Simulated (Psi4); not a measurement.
# H2Te (hydrogen telluride) in Psi4

Aim: the energy of H2Te (hydrogen telluride).

The results are computed with Psi4 1.11.

**What is known from experiment.**

Hydrogen telluride, H₂Te: measured properties of the free molecule

Q: How long is the Te–H bond?
A: Reference works give 1.653 Å for the gas, an r₀ value for the ground state from infrared spectroscopy [1], and 1.658 Å [5]. A third compiled figure, 169 pm [6], is old and too long; the usual length is about 1.66 Å. The two shorter values suit a general check of a computed geometry, but their 0.005 Å difference is not a fine test.

Q: What is the H–Te–H angle?
A: It is close to a right angle. Compiled values for the gas are 90.3° [2] and, for the r₀ structure, 90.2° [4]. An older value of 89.5 ± 1° [3] covers both within its uncertainty.

Q: What are the rotational constants?
A: For the ground vibrational level, a reference work lists A₀ = 6.248, B₀ = 6.097 and C₀ = 3.036 cm⁻¹ [4]. A₀ and B₀ differ by only 0.151 cm⁻¹, so the molecule is close to an oblate symmetric top.

Q: Where does the bending vibration lie?
A: The compiled value for ν₂ in the electronic ground state, X ¹A₁, is 860.79 cm⁻¹, from infrared spectroscopy of the gas [1]. This is an observed, anharmonic frequency; a calculated harmonic one should lie higher, by roughly 2 %.

Q: How much energy removes the first electron?
A: The first ionisation potential is 9.138 eV, a reference-work value taken from the limit of a Rydberg series in the ultraviolet absorption of the gas [1]. The matching calculated quantity is the energy difference between ion and molecule, not an orbital energy.

Sources

[1] a printed reference work, on molecular constants of electronic states of triatomic hydrides
[2] a printed reference work, on bond lengths and angles of gas-phase molecules
[3] a printed reference work, on bond angles and ionic crystal lattice energies
[4] a printed reference work, on rotational constants and geometry of small molecules
[5] a printed reference work, on equilibrium geometries of small hydride molecules
[6] a printed reference work, on bonding and hybridisation in main-group hydrides

The runs below aren't set against these values.

**1. The structure to begin with**

H2Te has 3 atoms, charge 0, and is taken as a singlet. As SMILES, `[TeH2]`. Geometry: relaxed at PBE0-D4/def2-TZVP.

Bond lengths: Te1–H2 1.656 Å, Te1–H3 1.656 Å. Angles: H2–Te1–H3 90.4°.

**2. The input as written**

job.py reads:

```python
import psi4

psi4.set_memory('1600 MB')
psi4.set_num_threads(1)
psi4.set_output_file('run.log', False)

m = psi4.geometry("""
Te     1.09415143    -0.87683292     0.48943907
H      0.47564407     2.19057052     0.50285612
H     -1.59039351    -1.43638083    -1.01723957
units bohr
symmetry c1
""")

options = {'basis': 'def2-SV(P)', 'reference': 'rhf', 'num_frozen_docc': 4, 'mp2_type': 'df', 'qc_module': 'fnocc', 'damping_percentage': 10, 'maxiter': 100}
psi4.set_options(options)

e = psi4.energy('mp2')
print(f'total energy {e:.8f} hartree = {e * 27.211386:.5f} eV')
```

Started as:

```
$ python job.py
```

run.log:

```text
Psi4 1.11 release
```

On the terminal:

```text
Traceback (most recent call last):
psi4.driver.p4util.exceptions.ManagedMethodError: Method=mp2 is not available for target derivative level (dertype=0) under conditions MP2_TYPE=DF, REFERENCE=RHF, FREEZE_CORE=FALSE, QC_MODULE=FNOCC. See

During handling of the above exception, another exception occurred:

Traceback (most recent call last):
psi4.driver.p4util.exceptions.ManagedMethodError: Method=mp2 is not available for target derivative level (dertype=0) under conditions MP2_TYPE=DF, REFERENCE=RHF, FREEZE_CORE=FALSE, QC_MODULE=FNOCC. See

During handling of the above exception, another exception occurred:

Traceback (most recent call last):
  File "job.py", line 18, in <module>
    e = psi4.energy('mp2')
psi4.driver.p4util.exceptions.MissingMethodError: Method=mp2 is not available for any derivative level under conditions MP2_TYPE=DF, REFERENCE=RHF, FREEZE_CORE=FALSE, QC_MODULE=FNOCC. See Or did you mean? ep2 omp2 mp2.5 mp3 omp3 remp2 cc2 mp4 ci2 mp5 mp6 mp7 mp8 mp9 mp10 mp11 mp12 mp13 mp14 mp15 mp16 mp17 mp18 mp19 mp20 mp21 mp22 mp23 mp24 mp25 mp26 mp27 mp28 mp29 mp30 mp31 mp32 mp33 mp34 mp35 mp36 mp37 mp38 mp39 mp40 mp41 mp42 mp43 mp44 mp45 mp46 mp47 mp48 mp49 mp50 mp51 mp52 mp53 mp54 mp55 mp56 mp57 mp58 mp59 mp60 mp61 mp62 mp63 mp64 mp65 mp66 mp67 mp68 mp69 mp70 mp71 mp72 mp73 mp74 mp75 mp76 mp77 mp78 mp79 mp80 mp81 mp82 mp83 mp84 mp85 mp86 mp87 mp88 mp89 mp90 mp91 mp92 mp93 mp94 mp95 mp96 mp97 mp98 kt2 th2 n12 ms0 ms1 ms2 mvs ms2h m05 m06 m11 mp2-d mp2d g2
```

It took 0.76 s on 1 thread of Intel Xeon 6975P-C (Granite Rapids), shared host; peak memory 0.13 GiB.

**3. Diagnosis**

The program refused the input.

The log says `psi4.driver.p4util.exceptions.ManagedMethodError: Method=mp2 is not available for target derivative level`. The program turns down these settings as typed.
